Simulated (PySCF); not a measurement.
# SiCl2 (SMILES Cl[Si]Cl) at BCCD(T)/STO-3G

Aim: the energy change on altering one bond length of SiCl2 at BCCD(T)/STO-3G, from 2 runs. Input form: a Python script.

The calculation is run with PySCF 2.14.0.

8 further runs of the same task are left out: 1 that didn't finish, 7 set aside as unsound or not needed.

**Experimental background.**

Dichlorosilylene is a bent triatomic molecule with a singlet ground state, ¹A₁. The properties below are for the gas and are quoted from reference works.

Spectroscopy gives a ground-state Si–Cl bond length r₀ of 2.068 Å and a Cl–Si–Cl angle of 101.5° [4]. The r₀ length includes zero-point motion and should exceed the equilibrium length of a static calculation by a few thousandths of an ångström. The symmetric stretch ν₁ lies at 521.6 cm⁻¹ and the bend ν₂ at 200.6 cm⁻¹ [4].

The origin T₀₀ of the transition from the ground state to the excited ¹B₁ state is at 30013.5 cm⁻¹ [4], about 3.7 eV. In the excited state the bond shortens to 2.032 Å and the angle opens to 123.4° [4]. Because the angle changes by 21.9°, a vertical excitation energy calculated at the ground-state geometry lies above T₀₀; the closer counterpart is the energy difference between the two relaxed states, corrected for their zero-point energies. Laser-induced fluorescence detects the molecule in silicon chloride or chlorine plasmas with excitation at 320 nm [5]. That photon energy is about 0.15 eV above the origin, so the wavelength does not mark the origin itself.

For the standard enthalpy of formation of the gas, one compilation lists −171 ± 3 kJ/mol from mass spectrometry, −167 kJ/mol from tensimetric work and −163 ± 2 kJ/mol from flow, static and equilibrium measurements [1]. Other compiled values are −169 ± 3 kJ/mol at 298 K [3] and −165.64 kJ/mol [2]. These values span 8 kJ/mol, and the stated error ranges of the two extremes do not overlap. They can expose a gross error in a calculated enthalpy but are not a fine test.

Sources

[1] a printed reference work, on structures and heats of formation of silylenes
[2] a printed reference work, on thermochemical and exergy tables of inorganic chemicals
[3] a printed reference work, on enthalpies of formation of free radicals
[4] a printed reference work, on spectroscopy of triatomic heavy carbene analogs
[5] a printed reference work, on laser-induced fluorescence detection of plasma species

This is context; the session makes no direct comparison.

### Step 1. The structure to begin with

SiCl2: 3 atoms, total charge 0, spin state singlet. SMILES: `Cl[Si]Cl`. The shape is that of a GFN2-xTB optimisation.

Bond lengths: Si1–Cl2 2.052 Å, Si1–Cl3 2.052 Å. Angles: Cl2–Si1–Cl3 101.1°.

### Step 2. A single-point energy at BCCD(T)/STO-3G

Contents of run.py:

```python
from pyscf import gto, scf, cc
from pyscf.cc.bccd import bccd_kernel_

mol = gto.M(
    atom='''
Si   0.005140  -0.006950  -0.869340
Cl   1.581630  -0.018940   0.444080
Cl  -1.586770   0.025890   0.425270
''',
    basis='sto-3g',
    max_memory=1860,
    verbose=4,
)

mf = scf.RHF(mol)
mf.conv_tol = 1e-10
mf.kernel()
if not mf.converged:
    mf = mf.newton().run(mf.mo_coeff, mf.mo_occ)

mycc = cc.CCSD(mf, frozen=15).run()
mycc = bccd_kernel_(mycc, diis=True)
e_t = mycc.ccsd_t()
energy = mycc.e_tot + e_t
print('E(%s) = %.9f' % ('BCCD(T)', energy))
```

On the command line:

```sh
$ OMP_NUM_THREADS=1 python run.py
```

Standard output:

```text
PySCF version 2.14.0

[INPUT] num. atoms = 3
[INPUT] num. electrons = 48
[INPUT] charge = 0
[INPUT] spin (= nelec alpha-beta = 2S) = 0
[INPUT] symmetry False subgroup None
[INPUT] Mole.unit = angstrom
[INPUT] Symbol           X                Y                Z      unit          X                Y                Z       unit  Magmom
[INPUT]  1 Si     0.005140000000  -0.006950000000  -0.869340000000 AA    0.009713192280  -0.013133596566  -1.642814509129 Bohr   0.0
[INPUT]  2 Cl     1.581630000000  -0.018940000000   0.444080000000 AA    2.988847530396  -0.035791412799   0.839189577397 Bohr   0.0
[INPUT]  3 Cl    -1.586770000000   0.025890000000   0.425270000000 AA   -2.998560722676   0.048925009365   0.803643828994 Bohr   0.0

nuclear repulsion = 171.01197876534
number of shells = 15
number of NR pGTOs = 81
number of NR cGTOs = 27
basis = sto-3g
ecp = {}

******** <class 'pyscf.scf.hf.RHF'> ********
method = RHF
initial guess = minao
damping factor = 0
level_shift factor = 0
DIIS = <class 'pyscf.scf.diis.CDIIS'>
diis_start_cycle = 1
diis_space = 8
diis_damp = 0
SCF conv_tol = 1e-10
SCF conv_tol_grad = None
SCF max_cycles = 50
direct_scf = True
direct_scf_tol = 1e-13
Set gradient conv threshold to 1e-05
Initial guess from minao.
init E= -1194.11740985874
  HOMO = -0.266052430397141  LUMO = 0.0474178914120788  gap/eV = 8.52996
cycle= 1 E= -1194.79082503458  delta_E= -0.673  |g|= 0.275  |ddm|= 2.25
  HOMO = -0.320465947167904  LUMO = 0.0796107533371716  gap/eV = 10.88664
cycle= 2 E= -1194.84053085  delta_E= -0.0497  |g|= 0.0531  |ddm|= 0.872
  HOMO = -0.305471131705628  LUMO = 0.138138040970588  gap/eV = 12.07122
cycle= 3 E= -1194.84205398185  delta_E= -0.00152  |g|= 0.0125  |ddm|= 0.113
  HOMO = -0.306044013948322  LUMO = 0.140582074214242  gap/eV = 12.15331
cycle= 4 E= -1194.84225537138  delta_E= -0.000201  |g|= 0.00272  |ddm|= 0.0664
  HOMO = -0.306072786395096  LUMO = 0.140438952517314  gap/eV = 12.15020
cycle= 5 E= -1194.84226597817  delta_E= -1.06e-05  |g|= 0.000496  |ddm|= 0.0154
  HOMO = -0.306087908431283  LUMO = 0.140505364080454  gap/eV = 12.15242
cycle= 6 E= -1194.84226625992  delta_E= -2.82e-07  |g|= 5.57e-05  |ddm|= 0.00203
  HOMO = -0.306072945272804  LUMO = 0.140497543012513  gap/eV = 12.15180
cycle= 7 E= -1194.84226626369  delta_E= -3.77e-09  |g|= 8.43e-06  |ddm|= 0.000242
  HOMO = -0.30607327336006  LUMO = 0.140498461243509  gap/eV = 12.15184
cycle= 8 E= -1194.84226626375  delta_E= -5.91e-11  |g|= 9.85e-07  |ddm|= 2.77e-05
  HOMO = -0.306073088393997  LUMO = 0.140498498141577  gap/eV = 12.15183
Extra cycle  E= -1194.84226626375  delta_E= -4.55e-13  |g|= 3.6e-07  |ddm|= 2.77e-06
converged SCF energy = -1194.84226626375

******** <class 'pyscf.cc.ccsd.CCSD'> ********
CC2 = 0
CCSD nocc = 9, nmo = 12
frozen orbitals 15
max_cycle = 50
direct = 0
conv_tol = 1e-07
conv_tol_normt = 1e-05
diis_space = 6
diis_start_cycle = 0
diis_start_energy_diff = 1e+09
Init t2, MP2 energy = -1194.87999357472  E_corr(MP2) -0.0377273109730999
Init E_corr(CCSD) = -0.0377273109731808
cycle = 1  E_corr(CCSD) = -0.0443101370119248  dE = -0.00658282604  norm(t1,t2) = 0.0499939
cycle = 2  E_corr(CCSD) = -0.0479523205180185  dE = -0.00364218351  norm(t1,t2) = 0.0193907
cycle = 3  E_corr(CCSD) = -0.0495422284901844  dE = -0.00158990797  norm(t1,t2) = 0.00926328
cycle = 4  E_corr(CCSD) = -0.0499709064898366  dE = -0.000428678  norm(t1,t2) = 0.00273121
cycle = 5  E_corr(CCSD) = -0.0499052170389203  dE = 6.56894509e-05  norm(t1,t2) = 0.000866518
cycle = 6  E_corr(CCSD) = -0.0499105774982088  dE = -5.36045929e-06  norm(t1,t2) = 0.000124414
cycle = 7  E_corr(CCSD) = -0.0499084114375058  dE = 2.1660607e-06  norm(t1,t2) = 2.96446e-05
cycle = 8  E_corr(CCSD) = -0.0499082417135432  dE = 1.69723963e-07  norm(t1,t2) = 7.78816e-06
cycle = 9  E_corr(CCSD) = -0.0499081711599995  dE = 7.05535438e-08  norm(t1,t2) = 2.44062e-06
CCSD converged
E(CCSD) = -1194.892174434911  E_corr = -0.04990817115999948
BCCD loop starts.

******** <class 'pyscf.cc.ccsd.CCSD'> ********
CC2 = 0
CCSD nocc = 9, nmo = 12
frozen orbitals 15
max_cycle = 50
direct = 0
conv_tol = 1e-07
conv_tol_normt = 1e-05
diis_space = 6
diis_start_cycle = 0
diis_start_energy_diff = 1e+09
Init E_corr(CCSD) = -0.0493700146981101
cycle = 1  E_corr(CCSD) = -0.0539227120879201  dE = -0.00455269739  norm(t1,t2) = 0.0429657
cycle = 2  E_corr(CCSD) = -0.0521502906749183  dE = 0.00177242141  norm(t1,t2) = 0.0101355
cycle = 3  E_corr(CCSD) = -0.0523283471615654  dE = -0.000178056487  norm(t1,t2) = 0.00538179
cycle = 4  E_corr(CCSD) = -0.052143826320988  dE = 0.000184520841  norm(t1,t2) = 0.00244136
cycle = 5  E_corr(CCSD) = -0.0521692775933879  dE = -2.54512724e-05  norm(t1,t2) = 0.000468508
cycle = 6  E_corr(CCSD) = -0.0521778428021183  dE = -8.56520873e-06  norm(t1,t2) = 8.6554e-05
cycle = 7  E_corr(CCSD) = -0.0521809613260752  dE = -3.11852396e-06  norm(t1,t2) = 2.91267e-05
cycle = 8  E_corr(CCSD) = -0.0521811424434288  dE = -1.81117354e-07  norm(t1,t2) = 6.70805e-06
cycle = 9  E_corr(CCSD) = -0.0521811466062253  dE = -4.16279653e-09  norm(t1,t2) = 1.80138e-06
CCSD converged
E(CCSD) = -1194.891672549684  E_corr = -0.05218114660622532
BCC iter:    0  E:   -1194.891672549684  dE:    5.019e-04  |t1|:    6.013e-03

******** <class 'pyscf.cc.ccsd.CCSD'> ********
CC2 = 0
CCSD nocc = 9, nmo = 12
frozen orbitals 15
max_cycle = 50
direct = 0
conv_tol = 1e-07
conv_tol_normt = 1e-05
diis_space = 6
diis_start_cycle = 0
diis_start_energy_diff = 1e+09
Init E_corr(CCSD) = -0.05189285452633
cycle = 1  E_corr(CCSD) = -0.0514562785005362  dE = 0.000436576026  norm(t1,t2) = 0.00569317
cycle = 2  E_corr(CCSD) = -0.0516565546328164  dE = -0.000200276132  norm(t1,t2) = 0.000995659
cycle = 3  E_corr(CCSD) = -0.0516410641928862  dE = 1.54904399e-05  norm(t1,t2) = 0.000450125
cycle = 4  E_corr(CCSD) = -0.0516563473032768  dE = -1.52831104e-05  norm(t1,t2) = 0.000142979
cycle = 5  E_corr(CCSD) = -0.051655052556701  dE = 1.29474658e-06  norm(t1,t2) = 3.47686e-05
cycle = 6  E_corr(CCSD) = -0.0516543486338789  dE = 7.03922822e-07  norm(t1,t2) = 1.00703e-05
cycle = 7  E_corr(CCSD) = -0.0516541580170157  dE = 1.90616863e-07  norm(t1,t2) = 2.64152e-06
cycle = 8  E_corr(CCSD) = -0.0516541592711332  dE = -1.25411746e-09  norm(t1,t2) = 4.44356e-07
CCSD converged
E(CCSD) = -1194.891728376944  E_corr = -0.0516541592711332
BCC iter:    1  E:   -1194.891728376944  dE:   -5.583e-05  |t1|:    5.005e-04

******** <class 'pyscf.cc.ccsd.CCSD'> ********
CC2 = 0
CCSD nocc = 9, nmo = 12
frozen orbitals 15
max_cycle = 50
direct = 0
conv_tol = 1e-07
conv_tol_normt = 1e-05
diis_space = 6
diis_start_cycle = 0
diis_start_energy_diff = 1e+09
Init E_corr(CCSD) = -0.0516710273638687
cycle = 1  E_corr(CCSD) = -0.0517039722404684  dE = -3.29448766e-05  norm(t1,t2) = 0.000429839
cycle = 2  E_corr(CCSD) = -0.0516881266787802  dE = 1.58455617e-05  norm(t1,t2) = 8.22148e-05
cycle = 3  E_corr(CCSD) = -0.0516897331199225  dE = -1.60644114e-06  norm(t1,t2) = 4.24531e-05
cycle = 4  E_corr(CCSD) = -0.0516886986398452  dE = 1.03448008e-06  norm(t1,t2) = 1.73193e-05
cycle = 5  E_corr(CCSD) = -0.0516889834888227  dE = -2.84848978e-07  norm(t1,t2) = 4.22416e-06
cycle = 6  E_corr(CCSD) = -0.0516890387640057  dE = -5.5275183e-08  norm(t1,t2) = 7.69662e-07
CCSD converged
E(CCSD) = -1194.891723758299  E_corr = -0.0516890387640057
BCC iter:    2  E:   -1194.891723758299  dE:    4.619e-06  |t1|:    5.307e-06
CCSD(T) correction = -0.00267815054155616
E(BCCD(T)) = -1194.894401909
```

It took 1.2 s on 1 thread of Arm Neoverse N1, shared host; peak memory 0.1 GiB.

### Step 3. The distorted shape, same level

Contents of job.py:

```python
from pyscf import gto, scf, cc
from pyscf.cc.bccd import bccd_kernel_

molecule = gto.M(
    atom='Si -0.783075 -0.000955 -1.526025; Cl 1.581630 -0.018940 0.444080; Cl -2.374985 0.031885 -0.231415',
    basis='sto-3g',
    verbose=3,
    max_memory=1860,
)

mf = scf.RHF(molecule)
mf.conv_tol = 1e-10
mf.kernel()
if not mf.converged:
    mf = mf.newton().run(mf.mo_coeff, mf.mo_occ)

mycc = cc.CCSD(mf, frozen=15).run()
mycc = bccd_kernel_(mycc, diis=True)
e_t = mycc.ccsd_t()
e_tot = mycc.e_tot + e_t
print('Final energy', e_tot)
```

On the command line:

```sh
$ OMP_NUM_THREADS=1 python job.py
```

Standard output:

```text
converged SCF energy = -1194.71676594584
E(CCSD) = -1194.786795822438  E_corr = -0.07002987659352361
BCCD loop starts.

******** <class 'pyscf.cc.ccsd.CCSD'> ********
CC2 = 0
CCSD nocc = 9, nmo = 12
frozen orbitals 15
max_cycle = 50
direct = 0
conv_tol = 1e-07
conv_tol_normt = 1e-05
diis_space = 6
diis_start_cycle = 0
diis_start_energy_diff = 1e+09
Init E_corr(CCSD) = -0.060481718732392
cycle = 1  E_corr(CCSD) = -0.102063573276743  dE = -0.0415818545  norm(t1,t2) = 0.211734
cycle = 2  E_corr(CCSD) = -0.0820417091723265  dE = 0.0200218641  norm(t1,t2) = 0.0966878
cycle = 3  E_corr(CCSD) = -0.0887231423286659  dE = -0.00668143316  norm(t1,t2) = 0.0574137
cycle = 4  E_corr(CCSD) = -0.0883123080602726  dE = 0.000410834268  norm(t1,t2) = 0.0104218
cycle = 5  E_corr(CCSD) = -0.0880773527292813  dE = 0.000234955331  norm(t1,t2) = 0.00513278
cycle = 6  E_corr(CCSD) = -0.0879272331520414  dE = 0.000150119577  norm(t1,t2) = 0.00152745
cycle = 7  E_corr(CCSD) = -0.0879421275902424  dE = -1.48944382e-05  norm(t1,t2) = 0.000542368
cycle = 8  E_corr(CCSD) = -0.0879351650671721  dE = 6.96252307e-06  norm(t1,t2) = 0.000283252
cycle = 9  E_corr(CCSD) = -0.0879254643635062  dE = 9.70070367e-06  norm(t1,t2) = 0.000172736
cycle = 10  E_corr(CCSD) = -0.08792313244954  dE = 2.33191397e-06  norm(t1,t2) = 9.7119e-05
cycle = 11  E_corr(CCSD) = -0.0879182172044438  dE = 4.9152451e-06  norm(t1,t2) = 3.89215e-05
cycle = 12  E_corr(CCSD) = -0.0879184699040405  dE = -2.52699597e-07  norm(t1,t2) = 1.63246e-05
cycle = 13  E_corr(CCSD) = -0.087918795183231  dE = -3.25279191e-07  norm(t1,t2) = 7.62555e-06
cycle = 14  E_corr(CCSD) = -0.0879187906205081  dE = 4.56272298e-09  norm(t1,t2) = 4.88534e-06
CCSD converged
E(CCSD) = -1194.785797222326  E_corr = -0.08791879062050806
BCC iter:    0  E:   -1194.785797222326  dE:    9.986e-04  |t1|:    4.723e-02

******** <class 'pyscf.cc.ccsd.CCSD'> ********
CC2 = 0
CCSD nocc = 9, nmo = 12
frozen orbitals 15
max_cycle = 50
direct = 0
conv_tol = 1e-07
conv_tol_normt = 1e-05
diis_space = 6
diis_start_cycle = 0
diis_start_energy_diff = 1e+09
Init E_corr(CCSD) = -0.0837382092506858
cycle = 1  E_corr(CCSD) = -0.0767991178795643  dE = 0.00693909137  norm(t1,t2) = 0.0497654
cycle = 2  E_corr(CCSD) = -0.0809555373711144  dE = -0.00415641949  norm(t1,t2) = 0.0222412
cycle = 3  E_corr(CCSD) = -0.0797783276398343  dE = 0.00117720973  norm(t1,t2) = 0.0131819
cycle = 4  E_corr(CCSD) = -0.0800169036726713  dE = -0.000238576033  norm(t1,t2) = 0.00335278
cycle = 5  E_corr(CCSD) = -0.080080118679563  dE = -6.32150069e-05  norm(t1,t2) = 0.00137524
cycle = 6  E_corr(CCSD) = -0.0800806128130592  dE = -4.94133496e-07  norm(t1,t2) = 0.000349103
cycle = 7  E_corr(CCSD) = -0.0800820100981657  dE = -1.39728511e-06  norm(t1,t2) = 0.00010526
cycle = 8  E_corr(CCSD) = -0.0800851698621904  dE = -3.15976402e-06  norm(t1,t2) = 4.54662e-05
cycle = 9  E_corr(CCSD) = -0.0800864434906156  dE = -1.27362843e-06  norm(t1,t2) = 2.47268e-05
cycle = 10  E_corr(CCSD) = -0.0800869505809044  dE = -5.07090289e-07  norm(t1,t2) = 9.56953e-06
cycle = 11  E_corr(CCSD) = -0.0800868983504941  dE = 5.22304103e-08  norm(t1,t2) = 6.04923e-06
CCSD converged
E(CCSD) = -1194.786094982786  E_corr = -0.08008689835049408
BCC iter:    1  E:   -1194.786094982786  dE:   -2.978e-04  |t1|:    1.368e-03

******** <class 'pyscf.cc.ccsd.CCSD'> ********
CC2 = 0
CCSD nocc = 9, nmo = 12
frozen orbitals 15
max_cycle = 50
direct = 0
conv_tol = 1e-07
conv_tol_normt = 1e-05
diis_space = 6
diis_start_cycle = 0
diis_start_energy_diff = 1e+09
Init E_corr(CCSD) = -0.0801261858735092
cycle = 1  E_corr(CCSD) = -0.0802680700354386  dE = -0.000141884162  norm(t1,t2) = 0.00130764
cycle = 2  E_corr(CCSD) = -0.0801946911292275  dE = 7.33789062e-05  norm(t1,t2) = 0.00046591
cycle = 3  E_corr(CCSD) = -0.0802135817265825  dE = -1.88905974e-05  norm(t1,t2) = 0.000265443
cycle = 4  E_corr(CCSD) = -0.0802114584586893  dE = 2.12326789e-06  norm(t1,t2) = 9.23893e-05
cycle = 5  E_corr(CCSD) = -0.0802101143958558  dE = 1.34406283e-06  norm(t1,t2) = 4.20434e-05
cycle = 6  E_corr(CCSD) = -0.0802093869273679  dE = 7.27468488e-07  norm(t1,t2) = 2.26131e-05
cycle = 7  E_corr(CCSD) = -0.0802087317720212  dE = 6.55155347e-07  norm(t1,t2) = 7.86163e-06
cycle = 8  E_corr(CCSD) = -0.0802086798048617  dE = 5.19671595e-08  norm(t1,t2) = 4.01691e-06
CCSD converged
E(CCSD) = -1194.786098241227  E_corr = -0.08020867980486167
BCC iter:    2  E:   -1194.786098241227  dE:   -3.258e-06  |t1|:    8.913e-05

******** <class 'pyscf.cc.ccsd.CCSD'> ********
CC2 = 0
CCSD nocc = 9, nmo = 12
frozen orbitals 15
max_cycle = 50
direct = 0
conv_tol = 1e-07
conv_tol_normt = 1e-05
diis_space = 6
diis_start_cycle = 0
diis_start_energy_diff = 1e+09
Init E_corr(CCSD) = -0.0802081507298001
cycle = 1  E_corr(CCSD) = -0.0802068961808243  dE = 1.25454898e-06  norm(t1,t2) = 7.88823e-05
cycle = 2  E_corr(CCSD) = -0.0802083571335446  dE = -1.46095272e-06  norm(t1,t2) = 1.8914e-05
cycle = 3  E_corr(CCSD) = -0.0802082128883253  dE = 1.44245219e-07  norm(t1,t2) = 1.09017e-05
cycle = 4  E_corr(CCSD) = -0.0802079679597515  dE = 2.44928574e-07  norm(t1,t2) = 4.73992e-06
cycle = 5  E_corr(CCSD) = -0.0802080171669397  dE = -4.92071882e-08  norm(t1,t2) = 1.86177e-06
CCSD converged
E(CCSD) = -1194.786099272276  E_corr = -0.0802080171669397
BCC iter:    3  E:   -1194.786099272276  dE:   -1.031e-06  |t1|:    1.215e-05

******** <class 'pyscf.cc.ccsd.CCSD'> ********
CC2 = 0
CCSD nocc = 9, nmo = 12
frozen orbitals 15
max_cycle = 50
direct = 0
conv_tol = 1e-07
conv_tol_normt = 1e-05
diis_space = 6
diis_start_cycle = 0
diis_start_energy_diff = 1e+09
Init E_corr(CCSD) = -0.080208328569423
cycle = 1  E_corr(CCSD) = -0.080208885613222  dE = -5.57043799e-07  norm(t1,t2) = 8.44084e-06
cycle = 2  E_corr(CCSD) = -0.0802084888898156  dE = 3.96723406e-07  norm(t1,t2) = 1.81517e-06
cycle = 3  E_corr(CCSD) = -0.0802085623031567  dE = -7.3413341e-08  norm(t1,t2) = 1.02957e-06
CCSD converged
E(CCSD) = -1194.786099040492  E_corr = -0.08020856230315666
BCC iter:    4  E:   -1194.786099040492  dE:    2.318e-07  |t1|:    5.732e-06
CCSD(T) correction = -0.0038765672696847
Final energy -1194.7899756077604
```

Run time: 1.5 s. Hardware: 1 thread of Arm Neoverse N1, shared host; peak memory 0.1 GiB.

### Step 4. Summary of results

At BCCD(T)/STO-3G, 15 core orbitals frozen:

| quantity | value |
| --- | --- |
| first shape: total energy | -1194.89440 Eh |
| first shape: correlation energy (15 core orbitals frozen) | -52.1 mEh |
| first shape: (T) correction | -2.68 mEh |
| distorted shape: total energy | -1194.78998 Eh |
| distorted shape: correlation energy (15 core orbitals frozen) | -73.2 mEh |
| distorted shape: (T) correction | -3.88 mEh |
| energy change with the Si1–Cl2 bond stretched from 2.052 to 3.078 Å | 2.842 eV |

**Reading.** With the Si1–Cl2 bond stretched from 2.052 to 3.078 Å the energy rises by 2.84 eV (274 kJ/mol). The first shape isn't relaxed at this level, so the change isn't measured from a minimum. A restricted reference can't describe the breaking bond well at this length. The minimal basis adds a large error of its own. The triples (first shape) make up 5.1 % of the correlation energy. The triples (distorted shape) make up 5.3 % of the correlation energy.
